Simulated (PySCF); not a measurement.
# KCl (SMILES [Cl][K]) at 3 levels

Wanted: a comparison of 3 runs (SVWN5/STO-3G, CCSDTQ/STO-3G, NEVPT2(2,2)/STO-3G) of KCl. The job is set up through a Python script.

The results are computed with PySCF 2.14.0.

8 further runs of the same task are left out: 1 that didn't finish, 7 set aside as unsound or not needed.

**What is known from experiment.**

The values below come from reference works and describe the KCl monomer, not the dimer that also occurs in the vapour, nor the solid.

Thermochemistry gives the enthalpy of formation from the elements as −214.7 ± 0.4 kJ/mol at 298 K and −212.9 ± 0.4 kJ/mol at 0 K [2]. An older compilation has −215.9 kJ/mol [1]. For the bond energy, compiled thermochemical data give 101.5 kcal/mol at 298 K, for dissociation into gaseous K and Cl atoms [4]. The same figure appears elsewhere [5], beside an experimental bond energy of 101.7 kcal/mol [6]. To turn the 298 K value into a static well depth, one subtracts roughly 0.6 kcal/mol of thermal enthalpy and adds roughly 0.4 kcal/mol of zero-point energy, and a calculation without spin-orbit coupling gives a depth greater by a further 0.8 kcal/mol or so, because it misses the lowering of the chlorine atom's ground level.

Measurements of molecular geometry give an equilibrium distance of 266.7 pm for K³⁵Cl [7], also quoted as 0.267 nm [8].

Vibrational measurements place the stretch of K³⁵Cl at 279.8 cm⁻¹, labelled a fundamental [7]. The number is probably the harmonic constant instead, and is best compared with a computed harmonic wavenumber.

Measurements of the electric dipole moment give 34.28 × 10⁻³⁰ C m for K³⁵Cl [7]; other entries are 10.27 D [9] and 10.3 D [10]. Converted to the same unit, the three agree to about 0.01 D once rounding is allowed for.

Nuclear quadrupole coupling at ³⁵Cl has a magnitude of only 0.04 MHz [11], an old value given to one figure. It is tiny beside the coupling of covalently bound chlorine, as expected for a nearly spherical chloride ion.

Ionisation and electron-attachment energetics give a first ionisation energy of 8.0 ± 0.4 eV, marked as less certain [2], and an electron affinity of 0.582 ± 0.01 eV [3]. The former is thus much the looser constraint on a calculation.

Sources

[1] a printed reference work, on thermodynamic formation data of inorganic substances
[2] a printed reference work, on gas-phase ionization energies and ion thermochemistry of chlorine compounds
[3] a printed reference work, on electron affinities of molecules and radicals
[4] a printed reference work, on bond dissociation energies of gaseous molecules
[5] a printed reference work, on lone pairs, electronegativity and diatomic bond energies
[6] a printed reference work, on polar covalence and bond energies of gaseous halides
[7] a printed reference work, on ionic bonding in gas-phase alkali halide molecules
[8] a printed reference work, on ionic bonding in diatomic molecules
[9] a printed reference work, on bond lengths and dipole moments of small molecules
[10] a printed reference work, on intermolecular forces, dipole moments and molecular polarizabilities
[11] a printed reference work, on nuclear quadrupole coupling in diatomic halides

The runs below aren't set against these values.

## Step 1: The structure to begin with

The species is KCl (2 atoms), meant as a singlet with charge 0. SMILES: `[Cl][K]`. The coordinates come from a PBE0-D4/def2-TZVP relaxation.

Bond lengths: Cl1–K2 2.684 Å.

## Step 2: A single-point energy at SVWN5/STO-3G (run 1)

Contents of calc.py:

```python
from pyscf import gto, dft

mol = gto.Mole()
mol.atom = '''
Cl     2.159107    -0.766397     1.088010
K     -2.159107     0.766397    -1.088010
'''
mol.charge = 0
mol.verbose = 3
mol.spin = 0
mol.unit = 'bohr'
mol.max_memory = 1860
mol.basis = 'sto-3g'
mol.build()

ks = dft.RKS(mol, xc='svwn')
ks.grids.level = 5
ks.conv_tol = 1e-10
ks.kernel()
if not ks.converged:
    ks = ks.newton().run(ks.mo_coeff, ks.mo_occ)

e_tot = ks.e_tot
print('E(%s) = %.9f' % ('SVWN5', e_tot))
```

Launch:

```console
$ OMP_NUM_THREADS=1 python calc.py
```

The log of the run:

```text
converged SCF energy = -1045.72202156185
E(SVWN5) = -1045.722021562
```

Run time: 1.3 s. Hardware: 1 thread of Arm Neoverse V1, shared host; peak memory 0.13 GiB.

## Step 3: A single-point energy at CCSDTQ/STO-3G (run 2)

Contents of calc.py:

```python
from pyscf import gto, cc

mol = gto.Mole()
mol.atom = 'Cl 1.142550 -0.405560 0.575750; K -1.142550 0.405560 -0.575750'
mol.charge = 0
mol.basis = 'sto-3g'
mol.verbose = 3
mol.max_memory = 1860
mol.build()

mf = mol.RHF()
mf.conv_tol = 1e-10
mf.kernel()
if not mf.converged:
    mf = mf.newton().run(mf.mo_coeff, mf.mo_occ)

mycc = cc.CCSDTQ(mf, frozen=10)
mycc.kernel()
e_tot = mycc.e_tot
print('E(%s) = %.9f' % ('CCSDTQ', e_tot))
```

Launch:

```console
$ OMP_NUM_THREADS=1 python calc.py
```

The log of the run:

```text
converged SCF energy = -1047.73854559308
_make_eris_incore_RCCSDTQ
RCCSDTQ converged
E(RCCSDTQ) = -1047.759661072697   E_corr = -0.02111547962079354
E_corr(same-spin) = -0.00474624322622062
E_corr(oppo-spin) = -0.0163692363945729
E(CCSDTQ) = -1047.759661073
```

Run time: 9.9 s. Hardware: 1 thread of Arm Neoverse V1, shared host; peak memory 0.13 GiB.

## Step 4: A single-point energy at NEVPT2(2,2)/STO-3G (run 3)

Contents of input.py:

```python
import numpy
from pyscf import gto, scf, mp, mcscf, mrpt

system = gto.M(
    atom='Cl 1.142550 -0.405560 0.575750; K -1.142550 0.405560 -0.575750',
    basis='sto-3g',
    verbose=4,
    max_memory=1860,
)

hf = scf.RHF(system)
hf.conv_tol = 1e-10
hf.kernel()
if not hf.converged:
    hf = hf.newton().run(hf.mo_coeff, hf.mo_occ)

pt = mp.MP2(scf.addons.convert_to_uhf(hf)).run()
noons, natorbs = mcscf.addons.make_natural_orbitals(pt)
print('natural occupations', numpy.round(noons[:40], 4))
cas = mcscf.CASSCF(hf, 2, 2)
cas.fix_spin_(ss=0.0)
cas.natorb = True
cas.kernel(natorbs)
e_pt2 = mrpt.NEVPT(cas).kernel()
e_final = cas.e_tot + e_pt2
print(f'total energy: {e_final:.8f} hartree')
```

Launch:

```console
$ OMP_NUM_THREADS=1 python input.py
```

The log of the run:

```text
PySCF version 2.14.0

[INPUT] num. atoms = 2
[INPUT] num. electrons = 36
[INPUT] charge = 0
[INPUT] spin (= nelec alpha-beta = 2S) = 0
[INPUT] symmetry False subgroup None
[INPUT] Mole.unit = angstrom
[INPUT] Symbol           X                Y                Z      unit          X                Y                Z       unit  Magmom
[INPUT]  1 Cl     1.142550000000  -0.405560000000   0.575750000000 AA    2.159106583622  -0.766397327079   1.088009816218 Bohr   0.0
[INPUT]  2 K     -1.142550000000   0.405560000000  -0.575750000000 AA   -2.159106583622   0.766397327079  -1.088009816218 Bohr   0.0

nuclear repulsion = 63.6751665838973
number of shells = 12
number of NR pGTOs = 66
number of NR cGTOs = 22
basis = sto-3g
ecp = {}

[... 35 lines left out ...]
converged SCF energy = -1047.73854559308
[... 33 lines left out ...]
sorting_mo_energy = False
[... 30 lines left out ...]
1-step CASSCF converged in   8 macro ( 79 JK  20 micro) steps
[... 2 lines left out ...]
Natural orbital (expansion on meta-Lowdin AOs) in CAS space
[... 9 lines left out ...]
CASSCF energy = -1047.74275210149
[... 2 lines left out ...]
******** <class 'pyscf.mrpt.nevpt2.NEVPT'> ********
NEVPT2 (1e+1e, 2o), ncore = 17, nvir = 3
root = 0
Natural occ [1.98848187 0.01151813]
Natural orbital (expansion on meta-Lowdin AOs) in CAS space
               #1        #2
0 Cl 1s          0.00016   0.00036
0 Cl 2s          0.00303  -0.00596
0 Cl 3s          0.12116   0.09877
[... 18 lines of this table left out ...]
1 K 4pz          0.05087  -0.19728
<CAS-nat-orb|mo-hf>  18     16      -0.97857923
<CAS-nat-orb|mo-hf>  19     19      -0.69117691
<CAS-nat-orb|mo-hf>  19     22      -0.72227610
Sr    (-1)',   E = -0.00000000003825
Si    (+1)',   E = -0.00000000002123
Sijrs (0)  ,   E = -0.00983144727843
Sijr  (+1) ,   E = -0.00205289153029
Srsi  (-1) ,   E = -0.00022092538981
Srs   (-2) ,   E = -0.00003815475196
Sij   (+2) ,   E = -0.00034041805568
Sir   (0)' ,   E = -0.00282719094588
Nevpt2 Energy = -0.015311028011529
total energy: -1047.75806313 hartree
```

It took 1.1 s on 1 thread of Arm Neoverse V1, shared host; peak memory 0.12 GiB.

## Step 5: All runs side by side

```csv
run,level,integration grid,frozen core orbitals,energy (Eh),dipole moment (D) of the reference,HOMO energy (eV),LUMO energy (eV),wall time
1,SVWN5/STO-3G,5,–,-1045.722022,7.94,-1.81,0.04,1.3 s
2,CCSDTQ/STO-3G,–,10,-1047.759661,10.00,-5.91,3.93,9.9 s
3,"NEVPT2(2,2)/STO-3G",–,–,-1047.758063,10.00,-5.91,3.93,1.1 s
```

## Step 6: Outcome

| quantity | value |
| --- | --- |
| run 3: total energy | -1047.75806 Eh |
| run 3: dipole moment (Hartree–Fock density) | 10.00 D |
| run 3: HOMO energy (Hartree–Fock orbitals) | -5.91 eV |
| run 3: LUMO energy (Hartree–Fock orbitals) | 3.93 eV |
| run 3: HOMO–LUMO gap (Hartree–Fock orbitals) | 9.84 eV |

**Reading.** In runs 1, 2, 3 the basis is minimal, so the values are rough. All runs together took 12 s, the longest 9.9 s.
